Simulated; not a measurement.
# One shape, several levels: SOF2 (thionyl fluoride)

Aim: a comparison of 6 runs (CAM-B3LYP/STO-3G, PBE/STO-3G, MP2/STO-3G, UMP2/STO-3G, CCSDTQ/STO-3G, CCSD/STO-3G) of SOF2 (thionyl fluoride). 

Program for the calculation: unnamed code.

70 further runs of the same task are left out: 9 that didn't finish, 61 set aside as unsound or not needed.

**Experimental background.**

Rotational spectroscopy of the gas gives, in the A-reduction, $A = 8614.8$ MHz, $B = 8356.95$ MHz and $C = 4952.94$ MHz, as compiled in a reference work [4]. These constants include vibrational averaging, which usually leaves them a few tenths of a percent below those of the static equilibrium structure. That difference far exceeds the last digits quoted, so a calculation without vibrational corrections should not be judged by them.

The molecule is pyramidal, with sulfur at the apex. Compiled bond lengths are $141.2$ pm for S–O [1] and $1.585 \pm 0.005$ Å for S–F [2]. The F–S–O angle is $106.8^\circ$ [1] and the F–S–F angle $92.8 \pm 1^\circ$ [2]. A rigid molecule built from these four values, with the most abundant isotopes, reproduces the three rotational constants to roughly $0.1\,\%$. This shows that the figures are mutually consistent, but not that they are independent.

The total dipole moment is $1.63$ D, also a compiled value [3]. By symmetry it lies in the mirror plane that contains the S–O bond.

The F 1s binding energy depends most on an outside calibration. Gas-phase photoelectron spectroscopy with Mg K$\alpha$ radiation puts it at $693.6$ eV, on a scale where F 1s of CHF$_3$ lies at $694.4$ eV [5]. Any revision of that reference moves the value equally. A Hartree–Fock orbital energy omits the relaxation around the core hole and so overestimates the binding energy.

Sources

[1] a printed reference work, on bond angles and electron pair repulsion in molecules
[2] a printed reference work, on bond lengths and angles of inorganic molecules
[3] a printed reference work, on dielectric and dipole properties of inorganic substances
[4] a printed reference work, on rotational and centrifugal distortion constants of asymmetric rotors
[5] a printed reference work, on fluorine core-level binding energies from photoelectron spectroscopy

This is context; the session makes no direct comparison.

### Step 1. The molecule

The species is SOF2 (4 atoms), meant as a singlet with charge 0. As SMILES, `O=S(F)F`. The F3–S2 distance was set to 1.985 Å, away from the relaxed value.

Bond lengths: O1–S2 1.419 Å, S2–F4 1.588 Å. Angles: O1–S2–F4 106.4°.

### Step 2. A single-point energy at CAM-B3LYP/STO-3G (run 1)

Input file input.yaml:

```yaml
basis:
  gaussian: {orbitals: STO-3G}
crystal:
  periodic: [false, false, false]
  atoms:
    - {symbol: O, position_ang: [1.175703, -0.241036, -1.079332]}
    - {symbol: S, position_ang: [0.092003, -0.733836, -0.307232]}
    - {symbol: F, position_ang: [-1.124400, 0.804200, 0.000400]}
    - {symbol: F, position_ang: [0.586603, -0.752236, 1.201568]}
hamiltonian: {xc: {name: CAM-B3LYP}}
accuracy: high
```

Run with:

```sh
$ dft run input.yaml --threads 1 --pin off --max-ram 2610MiB --events-out events.jsonl --progress --plain --runs-dir runs
```

What it wrote:

```text
Warning: RAYON_NUM_THREADS=1 ignored (pool sized by the plan → 1); use --threads N
Functional definition: CAM-B3LYP
  name "CAM-B3LYP"
  parameter alpha = 0.19
  parameter beta = 0.46
  parameter omega = 0.33/bohr
  parameter ac = 0.81
  exchange = (1 - alpha - beta)*b88_x + beta*b88_x_sr(omega) + alpha*exact_x + beta*exact_x_lr(omega)
  correlation = (1 - ac)*vwn5_c + ac*lyp_c
455 factors; integrals over basis functions are off by at most 2.8e-8 eV
161 factors; integrals over basis functions are off by at most 2.3e-9 eV
mean field evaluation 1: about -18071.0708 eV, gradient 4.2e1 eV
mean field evaluation 2: about -18067.7426 eV, gradient 5.4e1 eV
mean field evaluation 4: about -18078.5300 eV, gradient 9.4e0 eV
mean field evaluation 8: about -18078.8979 eV, gradient 1.5e-1 eV
mean field evaluation 16: about -18078.8980 eV, gradient 8.8e-6 eV
mean field -18078.89804476 eV, -664.3872488278 hartree, gradient 7.8e-8 eV, S^2 0.000000; 0 other end points of the search recorded, 0 dependent functions left out
reference -18078.89805325 eV, -664.3872491398 hartree; 21, 21 occupied and 3, 3 virtual orbitals, 455 factors
Total energy: -18078.89805325 eV, -664.3872491398 hartree
```

Wall time 1.5 s (1 thread of Arm Neoverse V1, shared host); peak memory 0.098 GiB.

### Step 3. The energy at PBE/STO-3G (run 2)

Input file in.yaml:

```yaml
basis:
  gaussian:
    orbitals: STO-3G
crystal:
  periodic: [false, false, false]
  atoms:
    - {symbol: O, position_ang: [1.175703, -0.241036, -1.079332]}
    - {symbol: S, position_ang: [0.092003, -0.733836, -0.307232]}
    - {symbol: F, position_ang: [-1.124400, 0.804200, 0.000400]}
    - {symbol: F, position_ang: [0.586603, -0.752236, 1.201568]}
magnetization:
  spin_polarized: false
  initial_magnetization: 0
hamiltonian:
  xc: {name: PBE}
accuracy: high
```

Run with:

```sh
$ dft run in.yaml --threads 1 --pin off --max-ram 2610MiB --events-out events.jsonl --progress --plain --runs-dir runs
```

What it wrote:

```text
Warning: RAYON_NUM_THREADS=1 ignored (pool sized by the plan → 1); use --threads N
Functional definition: PBE
  name "PBE"
  parameter kappa = 0.804
  parameter beta = 0.06672455060314922
  exchange = pbe_x(kappa = kappa, mu = beta*pi^2/3)
  correlation = pbe_c(beta = beta)
455 factors; integrals over basis functions are off by at most 2.8e-8 eV
mean field evaluation 1: about -18063.2785 eV, gradient 4.5e1 eV
mean field evaluation 2: about -17997.2141 eV, gradient 1.3e2 eV
mean field evaluation 4: about -18060.0497 eV, gradient 5.2e1 eV
mean field evaluation 8: about -18071.1066 eV, gradient 1.5e-2 eV
mean field -18071.09171695 eV, -664.1003715718 hartree, gradient 1.0e-8 eV, S^2 0.000000; 0 other end points of the search recorded, 0 dependent functions left out
reference -18071.09171782 eV, -664.1003716040 hartree; 21, 21 occupied and 3, 3 virtual orbitals, 455 factors
Total energy: -18071.09171782 eV, -664.1003716040 hartree
```

It took 1.4 s on 1 thread of Arm Neoverse V1, shared host; peak memory 0.098 GiB.

Runs 3 to 5 aren't shown in full; the table further down has their settings and results.

### Step 4. The energy at CCSD/STO-3G (run 6)

Input file run.yaml:

```yaml
basis:
  gaussian:
    orbitals: STO-3G
crystal:
  periodic: [false, false, false]
  atoms:
    - {symbol: O, position_ang: [1.175703, -0.241036, -1.079332]}
    - {symbol: S, position_ang: [0.092003, -0.733836, -0.307232]}
    - {symbol: F, position_ang: [-1.124400, 0.804200, 0.000400]}
    - {symbol: F, position_ang: [0.586603, -0.752236, 1.201568]}
correlation:
  method: ccsd
  frozen_orbitals: {F: 1, O: 1, S: 5}
accuracy: high
scf:
  omitted_lower_state_checks: [cluster_reference, increment]
```

Run with:

```sh
$ dft run run.yaml --threads 1 --pin off --max-ram 2610MiB --events-out events.jsonl --progress --plain --runs-dir runs
```

What it wrote, shortened:

```text
Warning: RAYON_NUM_THREADS=1 ignored (pool sized by the plan → 1); use --threads N
Functional definition: HF
  name "HF"
[...]
455 factors; integrals over basis functions are off by at most 2.8e-8 eV
[...]
mean field -18035.73714241 eV, -662.8011149220 hartree, gradient 1.8e-8 eV, S^2 0.000000; 0 other end points of the search recorded, 0 dependent functions left out; unrestricted orbitals would lower it
8 core orbitals not correlated: weight in the atoms' cores, before any rotation towards them, 1.000 or more for the frozen orbitals, at most 0.000 for the correlated occupied ones
reference -18035.73714241 eV, -662.8011149220 hartree; 13, 13 occupied and 3, 3 virtual orbitals, 455 factors
second order -4.36560800 eV of doubles, -0.00000000 eV of singles
cycle   1  -4.43387605 eV  change   -6.6e-1 eV  update   1.4e-1
[...]
cycle  34  -5.32808575 eV  change   7.5e-10 eV  update  7.3e-10
WARN: these amplitudes may be one of several solutions (largest doubles amplitude 0.35, level shift 3.01 eV)
Total energy: -18041.06522816 eV, -662.9969184617 hartree
Checks for a lower state left out: cluster_reference, increment
```

Wall time 0.32 s (1 thread of Arm Neoverse V1, shared host).

### Step 5. Overview of the runs

```csv
run,level,frozen core orbitals,energy (Eh),wall time
1,CAM-B3LYP/STO-3G,–,-664.387249,1.5 s
2,PBE/STO-3G,–,-664.100372,1.4 s
3,MP2/STO-3G,8,-662.961548,0.3 s
4,UMP2/STO-3G,8,-662.953519,0.64 s
5,CCSDTQ/STO-3G,8,-663.017367,26 s
6,CCSD/STO-3G,8,-662.996918,0.32 s
```

### Step 6. Outcome

| quantity | value |
| --- | --- |
| run 6: total energy | -662.99692 Eh |
| run 6: correlation energy (8 core orbitals frozen) | -195.8 mEh |
| run 6: T1 diagnostic | 0.026 |

Totals of different functionals can't be ranked against each other. In runs 3, 5, 6 the log says that unrestricted orbitals would lower the reference, so the values rest on an unstable closed-shell determinant (other closed-shell runs at this shape may share the fault). In runs 1, 2, 3, 4, 5, 6 the basis is minimal, so the values are rough. Spin contamination of the reference: run 4 ⟨S²⟩ = 0.88. Where it is this large, the reference is a mixture of spin states, and values that rest on it are in doubt. All runs together took 30 s, the longest 26 s.
